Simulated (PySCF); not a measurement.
# CISD/STO-3G run of GeO (SMILES [O]=[Ge])

Aim: the vertical ionisation energy of GeO at CISD/STO-3G, from 2 runs. 

The results are computed with PySCF 2.14.0.

14 further runs of the same task are left out: 6 that didn't finish, 8 set aside as unsound or not needed.

**What is known from experiment.**

Germanium monoxide is a closed-shell diatomic with ten valence electrons, isovalent with CO and SiO, and it has a short, strong and polar multiple bond.

The equilibrium Ge–O distance in the X ¹Σ⁺ ground state, compiled from spectroscopy, is 1.625 Å [2]. Two other reference works give 1.651 Å [3] and 1.650 Å [4] for the gaseous molecule. These are old values, too long by about 0.03 Å, and the shorter distance is the one to set beside a computed equilibrium geometry.

The harmonic wavenumber ωₑ of the ground state is 986.49 cm⁻¹, also a compiled spectroscopic value [2]. The observed stretching fundamental of ⁷⁴Ge¹⁶O in an inert gas matrix is 973 cm⁻¹ [5]. The two are different quantities: anharmonicity lowers the fundamental by roughly 9 cm⁻¹, and the matrix can shift it further. A harmonic calculation therefore belongs beside ωₑ.

For the strength of the bond, reference works give 669 kJ/mol [6] and, in an older compilation, a dissociation energy of 6.89 eV [7]; on a common scale they differ by about 4 kJ/mol. Both are somewhat higher than the later accepted value of roughly 660 kJ/mol. The polarity of the bond appears in a total dipole moment of 3.282 D for the gaseous molecule [1].

The compiled standard entropy of the gas, 219.91 J/(mol K) [8], is an old value, lower than later tables by about 4 J/(mol K).

Sources

[1] a printed reference work, on electric dipole moments of small molecules
[2] a printed reference work, on spectroscopic constants of ground-state diatomic molecules
[3] a printed reference work, on bond energies and lengths of gaseous monoxides
[4] a printed reference work, on bond properties of heteronuclear diatomic molecules
[5] a printed reference work, on vibrational frequencies of diatomic molecules and radicals
[6] a printed reference work, on melting points, boiling points and bond dissociation energies
[7] a printed reference work, on electron affinities and diatomic molecule dissociation energies
[8] a printed reference work, on germanium electrode potentials and thermodynamic data

The runs below aren't set against these values.

### Step 1. The system as given

GeO: 2 atoms, total charge 0, spin state singlet. As SMILES, `[O]=[Ge]`. Geometry: relaxed at PBE0-D4/def2-TZVP.

Bond lengths: O1–Ge2 1.623 Å.

### Step 2. A single-point energy at CISD/STO-3G

input.py

```python
# GeO
from pyscf import gto, scf, ci

system = gto.Mole()
system.atom = '''
O      0.000000     0.000000    -0.023040
Ge     0.000000     0.000000     1.599530
'''
system.basis = 'sto-3g'
system.verbose = 4
system.max_memory = 1860
system.charge = 0
system.spin = 0
system.build()

hf = scf.RHF(system)
hf.conv_tol = 1e-10
hf.kernel()
if not hf.converged:
    hf = hf.newton().run(hf.mo_coeff, hf.mo_occ)

cisd = ci.CISD(hf, frozen=10)
cisd.kernel()
e_tot = cisd.e_tot
print('E = %.10f Eh' % e_tot)
```

Launch:

```
OMP_NUM_THREADS=1 python input.py
```

The program printed:

```text
PySCF version 2.14.0

[INPUT] num. atoms = 2
[INPUT] num. electrons = 40
[INPUT] charge = 0
[INPUT] spin (= nelec alpha-beta = 2S) = 0
[INPUT] symmetry False subgroup None
[INPUT] Mole.unit = angstrom
[INPUT] Symbol           X                Y                Z      unit          X                Y                Z       unit  Magmom
[INPUT]  1 O      0.000000000000   0.000000000000  -0.023040000000 AA    0.000000000000   0.000000000000  -0.043539289910 Bohr   0.0
[INPUT]  2 Ge     0.000000000000   0.000000000000   1.599530000000 AA    0.000000000000   0.000000000000   3.022673628026 Bohr   0.0

nuclear repulsion = 83.4906142696586
number of shells = 11
number of NR pGTOs = 69
number of NR cGTOs = 23
basis = sto-3g
ecp = {}

******** <class 'pyscf.scf.hf.RHF'> ********
method = RHF
initial guess = minao
damping factor = 0
level_shift factor = 0
DIIS = <class 'pyscf.scf.diis.CDIIS'>
diis_start_cycle = 1
diis_space = 8
diis_damp = 0
SCF conv_tol = 1e-10
SCF conv_tol_grad = None
SCF max_cycles = 50
direct_scf = True
direct_scf_tol = 1e-13
Set gradient conv threshold to 1e-05
Initial guess from minao.
init E= -2122.71054367322
  HOMO = -0.538069227947994  LUMO = -0.198654380539157  gap/eV = 9.23595
cycle= 1 E= -2125.41322001487  delta_E= -2.7  |g|= 0.557  |ddm|= 1.98
  HOMO = -0.133282317230872  LUMO = 0.273597463877717  gap/eV = 11.07176
cycle= 2 E= -2125.2350218013  delta_E= 0.178  |g|= 1.04  |ddm|= 1.78
  HOMO = -0.264178209509965  LUMO = 0.229960399609665  gap/eV = 13.44620
cycle= 3 E= -2125.5457710507  delta_E= -0.311  |g|= 0.0546  |ddm|= 0.996
  HOMO = -0.278919747256502  LUMO = 0.233970355992288  gap/eV = 13.95645
cycle= 4 E= -2125.5470081132  delta_E= -0.00124  |g|= 0.0103  |ddm|= 0.0848
  HOMO = -0.279682867668511  LUMO = 0.231468222725313  gap/eV = 13.90913
cycle= 5 E= -2125.54708263448  delta_E= -7.45e-05  |g|= 0.00398  |ddm|= 0.0292
  HOMO = -0.280376437777799  LUMO = 0.231846745734307  gap/eV = 13.93830
cycle= 6 E= -2125.54708864622  delta_E= -6.01e-06  |g|= 0.000985  |ddm|= 0.00496
  HOMO = -0.280552547524528  LUMO = 0.231864893520919  gap/eV = 13.94359
cycle= 7 E= -2125.54708948048  delta_E= -8.34e-07  |g|= 0.000216  |ddm|= 0.00338
  HOMO = -0.280598990032466  LUMO = 0.231887550148819  gap/eV = 13.94547
cycle= 8 E= -2125.54708950928  delta_E= -2.88e-08  |g|= 3.28e-05  |ddm|= 0.00064
  HOMO = -0.280601693319398  LUMO = 0.231886174515639  gap/eV = 13.94551
cycle= 9 E= -2125.54708950991  delta_E= -6.28e-10  |g|= 1.41e-05  |ddm|= 7.66e-05
  HOMO = -0.280605360315049  LUMO = 0.231887814024935  gap/eV = 13.94565
cycle= 10 E= -2125.54708951002  delta_E= -1.15e-10  |g|= 1.49e-06  |ddm|= 4.15e-05
  HOMO = -0.280605710431923  LUMO = 0.231888024472077  gap/eV = 13.94566
cycle= 11 E= -2125.54708951002  delta_E= 4.55e-13  |g|= 5.84e-08  |ddm|= 3.15e-06
  HOMO = -0.280605707049773  LUMO = 0.231888031626344  gap/eV = 13.94566
Extra cycle  E= -2125.54708951002  delta_E= -2.27e-12  |g|= 5.22e-08  |ddm|= 1.21e-07
converged SCF energy = -2125.54708951002

******** <class 'pyscf.ci.cisd.RCISD'> ********
CISD nocc = 10, nmo = 13
frozen orbitals 10
max_cycle = 50
direct = 0
conv_tol = 1e-09
max_cycle = 50
max_space = 12
lindep = 0
nroots = 1
Init t2, MP2 energy = -0.161298676011234
RCISD converged
E(RCISD) = -2125.684436418218  E_corr = -0.137346908193706
E = -2125.6844364182 Eh
```

Run time: 0.87 s. Hardware: 1 thread of Arm Neoverse V1, shared host; peak memory 0.1 GiB.

### Step 3. The doublet cation at the same level

input.py

```python
from pyscf import gto, ci

system = gto.Mole()
system.atom = '''
O      0.000000     0.000000    -0.023040
Ge     0.000000     0.000000     1.599530
'''
system.basis = 'sto-3g'
system.charge = 1
system.max_memory = 1860
system.verbose = 3
system.spin = 1
system.build()

mf = system.UHF()
mf.conv_tol = 1e-10
mf.kernel()
if not mf.converged:
    mf = mf.newton().run(mf.mo_coeff, mf.mo_occ)

cisd = ci.CISD(mf, frozen=10)
cisd.kernel()
e_tot = cisd.e_tot
print(f'total energy: {e_tot:.8f} hartree')
```

Launch:

```
OMP_NUM_THREADS=1 python input.py
```

The program printed:

```text
converged SCF energy = -2125.3198807807  <S^2> = 0.81324546  2S+1 = 2.0622759
E(UCISD) = -2125.427527127699  E_corr = -0.1076463470033152
total energy: -2125.42752713 hartree
```

Wall time 1.1 s (1 thread of Arm Neoverse V1, shared host); peak memory 0.12 GiB.

### Step 4. Outcome

Level: CISD/STO-3G, 10 core orbitals frozen.

| quantity | value |
| --- | --- |
| singlet GeO: total energy | -2125.68444 Eh |
| singlet GeO: dipole moment (Hartree–Fock density) | 1.54 D |
| singlet GeO: HOMO energy (Hartree–Fock orbitals) | -7.64 eV |
| singlet GeO: LUMO energy (Hartree–Fock orbitals) | 6.31 eV |
| singlet GeO: HOMO–LUMO gap (Hartree–Fock orbitals) | 13.95 eV |
| singlet GeO: correlation energy (10 core orbitals frozen) | -137.3 mEh |
| doublet cation: total energy | -2125.42753 Eh |
| doublet cation: HOMO energy (Hartree–Fock orbitals) (highest over α and β) | -18.13 eV |
| doublet cation: LUMO energy (Hartree–Fock orbitals) (lowest over α and β) | -4.49 eV |
| doublet cation: correlation energy (10 core orbitals frozen) | -107.6 mEh |
| doublet cation: ⟨S²⟩ of the reference determinant | 0.813 |
| vertical ionisation energy (to the doublet cation) | 6.991 eV |

**Reading.** Removing an electron at fixed nuclei costs 6.99 eV (675 kJ/mol). In a minimal basis such a difference can be off by several eV, whatever the method.
